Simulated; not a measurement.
# doublet NClO+ at 6 levels

Wanted: a comparison of 6 runs (UB3LYP/STO-3G, UPBE/STO-3G, USVWN5/STO-3G, UCCSDT(Q)/STO-3G, UCCSDTQ/STO-3G, FCI/STO-3G) of doublet NClO+. 

The calculation is run with an electronic-structure code.

51 further runs of the same task are left out: 3 that didn't finish, 48 set aside as unsound or not needed.

**What is known from experiment.**

Nitrosyl chloride is a bent triatomic molecule in which nitrogen is the central atom, bonded to oxygen and to chlorine. The properties below refer to the gas and are compiled values from reference works.

The Cl–N–O angle is 113.3° in the r0 structure, which is an effective geometry for the ground vibrational level [6]. The rotational constants of that level are A0 = 2.849 cm⁻¹, B0 = 0.191 cm⁻¹ and C0 = 0.179 cm⁻¹ [6]. Since B0 and C0 differ by only 0.012 cm⁻¹ while A0 is some fifteen times larger, the molecule is a near-prolate asymmetric top. Its total dipole moment is 1.9 D [5], and its first ionisation energy is 10.87 ± 0.01 eV [4].

The enthalpy of formation of the gas from the elements is 51.71 kJ/mol at 298.15 K [1]; a second work lists the standard value as 51.7 kJ/mol [3]. For the ideal gas at 0 K it is 12.83 ± 0.2 kcal/mol [2], or about 54 kJ/mol. The difference of about 2 kJ/mol between the two temperatures is in line with the heat contents involved, as the elements together take up slightly more heat on warming than the compound does. Zero-point motion makes the 0 K enthalpy higher, by roughly 0.7 kcal/mol, than the static energy difference between the molecule and its elements.

Sources

[1] a printed reference work, on standard thermodynamic data of inorganic substances
[2] a printed reference work, on enthalpies of formation of small gas molecules
[3] a printed reference work, on standard thermodynamic properties of inorganic substances
[4] a printed reference work, on gas-phase ionization energies and ion thermochemistry of chlorine compounds
[5] a printed reference work, on dielectric and surface properties of inorganic substances
[6] a printed reference work, on rotational constants and geometry of small molecules

The runs below aren't set against these values.

**1. The system as given**

The species is NClO+ (3 atoms), meant as a doublet with charge +1. As SMILES of the parent species, `O=NCl`. The shape is that of a GFN2-xTB optimisation. That shape belongs to the parent species and isn't relaxed for this state.

Bond lengths: O1–N2 1.163 Å, N2–Cl3 1.793 Å. Angles: O1–N2–Cl3 115.6°.

**2. The energy at UB3LYP/STO-3G (run 1)**

Input file input.yaml:

```yaml
basis:
  gaussian:
    orbitals: STO-3G
crystal:
  periodic: [false, false, false]
  atoms:
    - {symbol: O, position_ang: [0.995450, -0.326040, 0.512650]}
    - {symbol: "N", position_ang: [0.005860, -0.551390, -0.056070]}
    - {symbol: Cl, position_ang: [-1.001310, 0.877440, -0.456580]}
total_charge: 1
magnetization:
  spin_polarized: true
  initial_magnetization: 1
hamiltonian:
  xc: {name: B3LYP}
accuracy: high
```

Command:

```bash
$ dft run input.yaml --threads 1 --pin off --max-ram 2610MiB --events-out events.jsonl --progress --plain --runs-dir runs
```

The log of the run:

```text
Warning: RAYON_NUM_THREADS=1 ignored (pool sized by the plan → 1); use --threads N
Functional definition: B3LYP
  name "B3LYP"
  parameter a0 = 0.2
  parameter ax = 0.72
  parameter ac = 0.81
  exchange = (1 - a0 - ax)*slater_x + ax*b88_x + a0*exact_x
  correlation = (1 - ac)*vwn_rpa_c + ac*lyp_c
328 factors; integrals over basis functions are off by at most 3.2e-8 eV
mean field evaluation 1: about -15861.0707 eV, gradient 1.4e1 eV
mean field evaluation 2: about -15848.0477 eV, gradient 4.6e1 eV
mean field evaluation 4: about -15862.4051 eV, gradient 4.5e0 eV
mean field evaluation 8: about -15862.5417 eV, gradient 4.7e-2 eV
mean field evaluation 16: about -15862.5419 eV, gradient 8.8e-5 eV
mean field -15862.54188213 eV, -582.9376621511 hartree, gradient 1.7e-8 eV, S^2 0.761506; 2 other end points of the search recorded, 0 dependent functions left out
reference -15862.54190187 eV, -582.9376628766 hartree; 16, 15 occupied and 3, 4 virtual orbitals, 328 factors
Total energy: -15862.54190187 eV, -582.9376628766 hartree
```

It took 1.8 s on 1 thread of Arm Neoverse V1, shared host; peak memory 0.11 GiB.

**3. The energy at UPBE/STO-3G (run 2)**

Input file molecule.yaml:

```yaml
crystal:
  periodic: [false, false, false]
  atoms:
    - {symbol: O, position_ang: [0.995450, -0.326040, 0.512650]}
    - {symbol: "N", position_ang: [0.005860, -0.551390, -0.056070]}
    - {symbol: Cl, position_ang: [-1.001310, 0.877440, -0.456580]}
basis:
  gaussian: {orbitals: STO-3G}
total_charge: 1
magnetization: {spin_polarized: true, initial_magnetization: 1}
hamiltonian: {xc: {name: PBE}}
accuracy: high
```

Command:

```bash
$ dft run molecule.yaml --threads 1 --pin off --max-ram 2610MiB --events-out events.jsonl --progress --plain --runs-dir runs
```

The log of the run:

```text
Warning: RAYON_NUM_THREADS=1 ignored (pool sized by the plan → 1); use --threads N
Functional definition: PBE
  name "PBE"
  parameter kappa = 0.804
  parameter beta = 0.06672455060314922
  exchange = pbe_x(kappa = kappa, mu = beta*pi^2/3)
  correlation = pbe_c(beta = beta)
328 factors; integrals over basis functions are off by at most 3.2e-8 eV
mean field evaluation 1: about -15853.5136 eV, gradient 1.1e1 eV
mean field evaluation 2: about -15803.3949 eV, gradient 7.6e1 eV
mean field evaluation 4: about -15853.9328 eV, gradient 9.3e0 eV
mean field evaluation 8: about -15854.5301 eV, gradient 1.2e-1 eV
mean field evaluation 16: about -15854.5303 eV, gradient 8.6e-6 eV
mean field evaluation 32: about -15854.5303 eV, gradient 2.8e-8 eV
mean field -15854.53025999 eV, -582.6432404681 hartree, gradient 3.8e-8 eV, S^2 0.753592; 4 other end points of the search recorded, 0 dependent functions left out
reference -15854.53026106 eV, -582.6432405075 hartree; 16, 15 occupied and 3, 4 virtual orbitals, 328 factors
Total energy: -15854.53026106 eV, -582.6432405075 hartree
```

Run time: 3 s. Hardware: 1 thread of Arm Neoverse V1, shared host; peak memory 0.11 GiB.

**4. The energy at USVWN5/STO-3G (run 3)**

Edit input.yaml of step 2 so:

```diff
@@ -14,3 +14,3 @@
 hamiltonian:
-  xc: {name: B3LYP}
+  xc: {name: SVWN5}
 accuracy: high
```

Command:

```bash
$ dft run input.yaml --threads 1 --pin off --max-ram 2610MiB --events-out events.jsonl --progress --plain --runs-dir runs
```

The log of the run:

```text
Warning: RAYON_NUM_THREADS=1 ignored (pool sized by the plan → 1); use --threads N
Functional definition: SVWN5
  name "SVWN5"
  exchange = slater_x
  correlation = vwn5_c
328 factors; integrals over basis functions are off by at most 3.2e-8 eV
mean field evaluation 1: about -15794.3293 eV, gradient 1.0e1 eV
mean field evaluation 2: about -15743.1805 eV, gradient 7.6e1 eV
mean field evaluation 4: about -15794.6594 eV, gradient 9.8e0 eV
mean field evaluation 8: about -15795.3341 eV, gradient 1.4e-1 eV
mean field evaluation 16: about -15795.3343 eV, gradient 1.2e-5 eV
mean field evaluation 32: about -15795.3343 eV, gradient 2.1e-8 eV
mean field -15795.33428452 eV, -580.4678284941 hartree, gradient 2.2e-8 eV, S^2 0.751847; 4 other end points of the search recorded, 0 dependent functions left out
reference -15795.33428555 eV, -580.4678285319 hartree; 16, 15 occupied and 3, 4 virtual orbitals, 328 factors
Total energy: -15795.33428555 eV, -580.4678285319 hartree
```

Wall time 1.6 s (1 thread of Arm Neoverse V1, shared host); peak memory 0.097 GiB.

Runs 4 to 5 aren't shown in full; the table further down has their settings and results.

**5. A single-point energy at FCI/STO-3G (run 6)**

Input file in.yaml:

```yaml
crystal:
  periodic: [false, false, false]
  atoms:
    - {symbol: O, position_ang: [0.995450, -0.326040, 0.512650]}
    - {symbol: N, position_ang: [0.005860, -0.551390, -0.056070]}
    - {symbol: Cl, position_ang: [-1.001310, 0.877440, -0.456580]}
basis:
  gaussian: {orbitals: STO-3G}
total_charge: 1
correlation: {method: fci, frozen_orbitals: {Cl: 5, "N": 1, O: 1}}
accuracy: high
magnetization: {spin_polarized: true, initial_magnetization: 1}
```

Command:

```bash
$ dft run in.yaml --threads 1 --pin off --max-ram 2610MiB --events-out events.jsonl --progress --plain --runs-dir runs
```

The log of the run (excerpt; [...] marks lines left out):

```text
Warning: RAYON_NUM_THREADS=1 ignored (pool sized by the plan → 1); use --threads N
Functional definition: HF
  name "HF"
[...]
328 factors; integrals over basis functions are off by at most 3.2e-8 eV
[...]
mean field -15829.96953455 eV, -581.7406504560 hartree, gradient 2.1e-8 eV, S^2 1.054408; 15 other end points of the search recorded, 0 dependent functions left out
determinant -15829.96953455 eV, -581.7406504560 hartree, with singles and doubles -15834.65065292 eV, -581.9126783831 hartree
determinant -15828.94920150 eV, -581.7031539080 hartree, with singles and doubles -15833.30630059 eV, -581.8632743461 hartree
determinant -15826.48311524 eV, -581.6125269094 hartree, with singles and doubles -15829.99173505 eV, -581.7414663093 hartree
7 core orbitals not correlated: weight in the atoms' cores, before any rotation towards them, 1.000 or more for the frozen orbitals, at most 0.000 for the correlated occupied ones
reference -15829.49777521 eV, -581.7233136200 hartree; 9, 8 occupied and 3, 4 virtual orbitals, 328 factors
state -15834.93232529 eV, -581.9230296519 hartree
Total energy: -15834.93232529 eV, -581.9230296519 hartree
```

Run time: 1.3 s. Hardware: 1 thread of Arm Neoverse V1, shared host.

**6. The series**

```csv
run,level,frozen core orbitals,energy (Eh),⟨S²⟩,wall time
1,UB3LYP/STO-3G,–,-582.937663,0.762,1.8 s
2,UPBE/STO-3G,–,-582.643241,0.754,3 s
3,USVWN5/STO-3G,–,-580.467829,0.752,1.6 s
4,UCCSDT(Q)/STO-3G,7,-581.922812,1.054,4.2 s
5,UCCSDTQ/STO-3G,7,-581.922765,1.054,77 s
6,FCI/STO-3G,7,-581.923030,–,1.3 s
```

**7. Summary of results**

| quantity | value |
| --- | --- |
| run 6: total energy | -581.92303 Eh |
| run 6: correlation energy (7 core orbitals frozen) | -199.7 mEh |

What this shows: Against full CI in this basis: UCCSDT(Q) +0.2 mEh; UCCSDTQ +0.3 mEh. Totals of different functionals can't be ranked against each other. In runs 1, 2, 3, 4, 5, 6 the basis is minimal, so the values are rough. Spin contamination of the reference: run 4 ⟨S²⟩ = 1.05, run 5 ⟨S²⟩ = 1.05, run 6 ⟨S²⟩ = 1.05. All runs together took 89 s, the longest 77 s.
